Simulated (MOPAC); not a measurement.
# GaCl (SMILES [Cl][Ga]) at PM3

Aim: a structure relaxation of GaCl. 

The calculation is run with MOPAC 23.2.5.

4 further runs of the same task are left out: 4 set aside as unsound or not needed.

**What is known from experiment.**

Q: How long is the bond?
A: Electronic spectroscopy of the gaseous diatomic gives an equilibrium length r_e of 2.2017 Å for ⁶⁹Ga³⁵Cl in its ¹Σ ground state, as compiled in a reference work [1].

Q: What is the vibrational frequency?
A: The compiled harmonic wavenumber ω_e is 365.3 cm⁻¹ for the same isotopologue and state, also from electronic spectroscopy [1]. It is the harmonic constant, not the observed fundamental.

Q: How strong is the bond?
A: The compiled dissociation energy D₀ of ⁶⁹Ga³⁵Cl is 475 kJ/mol [1]. An older compilation gives 4.9 eV [2], which is the same within rounding. A well depth calculated without spin-orbit coupling should lie above D₀ by roughly 12 kJ/mol, about 2 from zero-point energy and 10 from the spin-orbit lowering of the separated atoms.

Q: Where does the molecule absorb in the ultraviolet?
A: Molecular absorption spectrometry of the gas uses a band at 248.2 nm [2].

Q: What are the nuclear quadrupole couplings?
A: For gallium, a compiled microwave value of e²Qq is −84.7 MHz [3]; a second compilation lists the same magnitude, without the sign, for ⁶⁹Ga [4]. It is an old value and outdated: later work gives a larger magnitude, roughly 92 MHz. For chlorine, the compiled microwave value is −20 MHz [3], also old and doubtful, since later work gives a smaller magnitude.

Sources

[1] a printed reference work, on Group 13 diatomic hydrides and halides
[2] a printed reference work, on molecular absorption spectrometry of diatomic metal halides
[3] a printed reference work, on nuclear quadrupole coupling in group III compounds
[4] a printed reference work, on nuclear quadrupole resonance data for metal compounds

The runs below aren't set against these values.

## 1. Starting point

The species is GaCl (2 atoms), meant as a singlet with charge 0. SMILES: `[Cl][Ga]`. All atoms were displaced at random from a relaxed shape. The run starts from this shape.

Bond lengths: Cl1–Ga2 2.201 Å.

## 2. A geometry optimisation at PM3

File job.mop:

```
pm3 gradients gnorm=0.01 cycles=300 bonds disp aux(precision=6) threads=1
ClGa optimise
[Cl][Ga]
Cl    -0.015400 1    -0.003205 1    -0.007895 1
Ga    -0.004850 1     0.014016 1     2.192633 1
```

On the command line:

```console
$ mopac job.mop
```

job.out:

```text
MOPAC v23.2.5
PM3 CALCULATION RESULTS
[...]
 *  GNORM      - EXIT WHEN GRADIENT NORM DROPS BELOW 0.010
[...]
           Empirical Formula: Cl Ga  =     2 atoms
      MOLECULAR POINT GROUP   :   C*v
[...]
 CYCLE:     1 TIME:   0.000 TIME LEFT:  2.00D  GRAD.:    22.847 HEAT: -20.24329
[...]
 CYCLE:     5 TIME:   0.000 TIME LEFT:  2.00D  GRAD.:     0.009 HEAT: -21.18974
[...]
     SCF FIELD WAS ACHIEVED
[...]
                              SUM =        -21.18974 KCAL/MOL = FINAL HEAT OF FORMATION
          TOTAL ENERGY            =       -377.53498 EV
          ELECTRONIC ENERGY       =       -492.19091 EV
          CORE-CORE REPULSION     =        114.65593 EV
          COSMO AREA              =         86.81 SQUARE ANGSTROMS
          COSMO VOLUME            =         70.45 CUBIC ANGSTROMS
          GRADIENT NORM           =          0.00864          =       0.00611 PER ATOM
          IONIZATION POTENTIAL    =          9.570303 EV
          HOMO LUMO ENERGIES (EV) =         -9.570 -1.160
          NO. OF FILLED LEVELS    =          5
          MOLECULAR WEIGHT        =        105.1880         POINT GROUP:  C*v
[...]
                             CARTESIAN COORDINATES
   1   Cl       -0.015452433    -0.003374870    -0.060753854
   2   Ga       -0.004797567     0.014185870     2.245491854
           Empirical Formula: Cl Ga  =     2 atoms
      MOLECULAR POINT GROUP   :   C*v
[...]
              NET ATOMIC CHARGES AND DIPOLE CONTRIBUTIONS
  ATOM NO.   TYPE          CHARGE      No. of ELECS.   s-Pop       p-Pop
    1         Cl          -0.724388        7.7244     1.96518     5.75921
    2         Ga           0.724388        2.2756     1.97939     0.29622
 DIPOLE           X         Y         Z       TOTAL
 POINT-CHG.     0.037     0.061     8.024     8.025
 HYBRID        -0.004    -0.006    -0.852     0.852
 SUM            0.033     0.055     7.173     7.173
[...]
 * JOB ENDED NORMALLY *
[...]
```

It took 0.04 s on 1 thread of Arm Neoverse N1, shared host.

The path in brief:

```csv
step,energy from the first frame kept (eV),largest force (eV/Å)
0,0.0000,0.7006
1,-0.0271,0.5060
2,-0.0404,0.0994
3,-0.0410,0.0066
4,-0.0410,0.0003
```

After the run. Bond lengths: Cl1–Ga2 2.306 Å.

## 3. What came out

At PM3:

| quantity | value |
| --- | --- |
| total energy at the end | -13.87415 Eh |
| dipole moment | 7.17 D |
| HOMO energy | -9.57 eV |
| LUMO energy | -1.16 eV |
| HOMO–LUMO gap | 8.41 eV |
| bond length | 2.306 Å |
| heat of formation | -21.2 kcal/mol |

In words: At the final geometry: Bond lengths: Cl1–Ga2 2.306 Å. The optimisation took 4 steps and changed the energy by -0.041 eV.
